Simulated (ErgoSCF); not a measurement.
# SiH4 (SMILES [H][Si]([H])([H])[H]) at 6 levels

Wanted: a comparison of 6 runs (HF/STO-3G, HF/3-21G, HF/def2-SVP, B3LYP/6-31G*, B3LYP/6-31+G*, PBE/6-311+G**) of SiH4. 

The results are computed with ErgoSCF 3.8.

3 further runs of the same task are left out: 3 set aside as unsound or not needed.

**What is known from experiment.**

All values here are for the gas-phase molecule and come from reference works, so they suit general comparison rather than fine tests. The Si–H bond length is given as 1.480 ± 0.005 Å [3], with 1.479 Å [1] and 1.481 Å [2] beside it.

The vibrational fundamentals include the symmetric stretch ν₁ (a₁) at 2187.0 cm⁻¹, the antisymmetric stretch ν₃ (t₂) at 2190.6 cm⁻¹ and the bend ν₄ (t₂) at 914.2 cm⁻¹ [7]. Anharmonicity puts the observed stretches roughly 80 cm⁻¹ below harmonic frequencies, far more than the gap between the two.

The standard enthalpy of formation of the gas is 34.3 kJ/mol [4]; another compilation gives 8.2 kcal/mol at 298.15 K [6], which is the same value within rounding. Relative to a static reaction energy from solid silicon and H₂, zero-point motion raises the enthalpy by about 20 kJ/mol, and thermal terms at room temperature lower it by about 10 kJ/mol.

The first ionisation energy is 11.00 ± 0.02 eV [10]. This corresponds to the adiabatic threshold; vertical ionisation lies more than 1 eV higher, because the cation distorts strongly from the tetrahedral shape.

For the Si 2p core level, Rydberg series limits in soft X-ray absorption lie at 107.2 eV (2p₃/₂) and 107.8 eV (2p₁/₂) [9]. The difference of 0.6 eV is the spin-orbit splitting. Photoelectron spectroscopy gives a Si 2p binding energy of 107.1 eV [12], slightly below both limits.

Gas-kinetic measurements give Arrhenius activation energies for hydrogen abstraction. For attack by CF₃ they are 4.9 kcal/mol with SiH₄ and 6.0 kcal/mol with SiD₄; for CH₃ they are 6.9 and 8.2 kcal/mol [8]. Deuteration thus raises the activation energy by 1.1 and 1.3 kcal/mol, in the direction expected from the lower zero-point energy of the Si–D bond. These are fitted rate parameters, not classical barrier heights.

The remaining values are less secure. The bend ν₂ (e) is listed at 974.6 cm⁻¹ [7], a little above the usual value of about 970 cm⁻¹. Stretching frequencies of 2180 cm⁻¹ (symmetric) and 2183 cm⁻¹ (antisymmetric) [1] are old and several cm⁻¹ too low. A formation enthalpy of 30.54 kJ/mol [5] is likewise an older figure, below the now usual 34 kJ/mol. The average dipole polarizability of 5.44 × 10⁻²⁴ cm³ [11] is unusually high, the usual value being about 4.8 × 10⁻²⁴ cm³.

Sources

[1] a printed reference work, on XH stretching frequencies of simple hydrides
[2] a printed reference work, on equilibrium geometries of small hydride molecules
[3] a printed reference work, on bond lengths and angles of inorganic molecules
[4] a printed reference work, on standard thermodynamic data of inorganic substances
[5] a printed reference work, on standard thermochemical data of inorganic and organic substances
[6] a printed reference work, on standard thermochemical properties of inorganic compounds
[7] a printed reference work, on vibrational frequencies of small polyatomic molecules
[8] a printed reference work, on gas-phase hydrogen abstraction by radicals from silanes
[9] a printed reference work, on synchrotron absorption and photoionization spectroscopy of molecules
[10] a printed reference work, on ionisation energies of gas-phase atoms and small molecules
[11] a printed reference work, on average electric dipole polarizabilities of molecules
[12] a printed reference work, on core-level binding energies from photoelectron spectroscopy

The runs below aren't set against these values.

**1. The structure to begin with**

SiH4: 5 atoms, total charge 0, spin state singlet. As SMILES, `[H][Si]([H])([H])[H]`. The shape is that of a GFN2-xTB optimisation.

Bond lengths: Si1–H2 1.461 Å, Si1–H3 1.461 Å, Si1–H4 1.461 Å, Si1–H5 1.461 Å. Angles: H2–Si1–H3 109.5°, H2–Si1–H4 109.5°, H2–Si1–H5 109.5°, H3–Si1–H4 109.5°, H3–Si1–H5 109.5°, H4–Si1–H5 109.5°.

**2. The energy at HF/STO-3G (run 1)**

Contents of ergo.in:

```
set_nthreads("env")
scf.output_mulliken_pop = 1
basis = "STO-3G"
tmpdir = "."
charge = 0
scf.use_diagonalization = 1
scf.max_number_of_iterations = 120
molecule_inline
Si   0.00011338  -0.00007559   0.00017008
H    0.02135391  -0.03671738   2.76066310
H    2.59544435   0.02127832  -0.94063008
H   -1.31634542   2.26143525  -0.88008325
H   -1.30056621  -2.24592060  -0.94011985
EOF
run "HF"
```

The basis set STO-3G is read from a file made from the Basis Set Exchange's data (not shown).

On the command line:

```sh
ergo ergo.in
```

The log of the run:

```text
[...]
INSC SCF_general constructor, number of basis functions: 13
[...]
INSC Energy   1 =       -241.77527386045
[...]
INDE E_LUMO =          0.53966349064
[...]
INSC Energy   7 =       -287.91398403031  ( diff     -0.000000000644320 )
[...]
RESC CONVERGED after   7 iterations.
RESC FINAL ENERGY:       -287.91398403031
[...]
INSC SCF: dipole_moment_x [atomic units] =       0.00016594
INSC SCF: dipole_moment_y [atomic units] =      -0.00004344
INSC SCF: dipole_moment_z [atomic units] =       0.00026770
[...]
```

It took 0.81 s on 1 thread of Arm Neoverse N1, shared host.

**3. The energy at HF/3-21G (run 2)**

Contents of mol.xyz:

```xyz
5
H4Si
Si     0.000060    -0.000040     0.000090
H      0.011300    -0.019430     1.460880
H      1.373450     0.011260    -0.497760
H     -0.696580     1.196700    -0.465720
H     -0.688230    -1.188490    -0.497490
```

Contents of input.ego:

```
set_nthreads(1)
molecule "mol.xyz"
scf.use_diagonalization = 1
scf.max_number_of_iterations = 120
scf.output_mulliken_pop = 1
tmpdir = "."
basis = "3-21G"
run "HF"
```

The basis set 3-21G is read from a file made from the Basis Set Exchange's data (not shown).

On the command line:

```sh
ergo input.ego
```

The log of the run:

```text
[...]
INSC SCF_general constructor, number of basis functions: 21
[...]
INSC Energy   1 =       -175.85376791162
[...]
INDE E_LUMO =          0.18656491776
[...]
INSC Energy  10 =       -289.68599289795  ( diff     -0.000000000000625 )
[...]
RESC CONVERGED after  10 iterations.
RESC FINAL ENERGY:       -289.68599289795
[...]
INSC SCF: dipole_moment_x [atomic units] =       0.00015143
INSC SCF: dipole_moment_y [atomic units] =      -0.00013272
INSC SCF: dipole_moment_z [atomic units] =       0.00021830
[...]
```

Run time: 0.91 s. Hardware: 1 thread of Arm Neoverse N1, shared host.

Runs 3 to 5 aren't shown in full; the table further down has their settings and results.

**4. A single-point energy at PBE/6-311+G(d,p) (run 6)**

Contents of job.ego:

```
# H4Si, PBE
set_nthreads(1)
tmpdir = "."
XC.sparse_mode = 0
XC.angint = 41
scf.max_number_of_iterations = 120
scf.use_diagonalization = 1
scf.output_mulliken_pop = 1
basis = "6-311+G**"
spin_polarization = 0
XC.radint = 1e-11
molecule_inline
Si     0.00011338    -0.00007559     0.00017008
H      0.02135391    -0.03671738     2.76066310
H      2.59544435     0.02127832    -0.94063008
H     -1.31634542     2.26143525    -0.88008325
H     -1.30056621    -2.24592060    -0.94011985
EOF
run "PBE"
```

The basis set 6-311+G** is read from a file made from the Basis Set Exchange's data (not shown).

On the command line:

```sh
ergo job.ego
```

The log of the run:

```text
[...]
INDF Weighted mixed functional:
[...]
INSC Energy   1 =       -128.93378260666
[...]
INDE E_LUMO =         -0.00607631587
[...]
INSC Energy  12 =       -291.71775394224  ( diff     -0.000000000001592 )
[...]
RESC CONVERGED after  12 iterations.
RESC FINAL ENERGY:       -291.71775394224
[...]
INSC SCF: dipole_moment_x [atomic units] =       0.00011131
INSC SCF: dipole_moment_y [atomic units] =      -0.00009847
INSC SCF: dipole_moment_z [atomic units] =       0.00016021
[...]
```

It took 5.7 s on 1 thread of Arm Neoverse N1, shared host.

**5. All runs side by side**

```
run                                level  integration grid  radint  energy (Eh)  dipole moment (D)  wall time
  1                            HF/STO-3G                 –       –  -287.913984               0.00     0.81 s
  2                             HF/3-21G                 –       –  -289.685993               0.00     0.91 s
  3                          HF/def2-SVP                 –       –  -291.153280               0.00      2.6 s
  4   B3LYP/6-31G* (spherical functions)             Turbo   1e-11  -291.881056               0.00      3.3 s
  5  B3LYP/6-31+G* (spherical functions)             Turbo   1e-11  -291.882816               0.00      3.9 s
  6                        PBE/6-311+G**             Turbo   1e-11  -291.717754               0.00      5.7 s
```

**6. Outcome**

| quantity | value |
| --- | --- |
| run 6: total energy | -291.71775 Eh |
| run 6: dipole moment | 0.00 D |

What this shows: Totals of different functionals can't be ranked against each other. In run 1 the basis is minimal, so the values are rough. All runs together took 17 s, the longest 5.7 s.
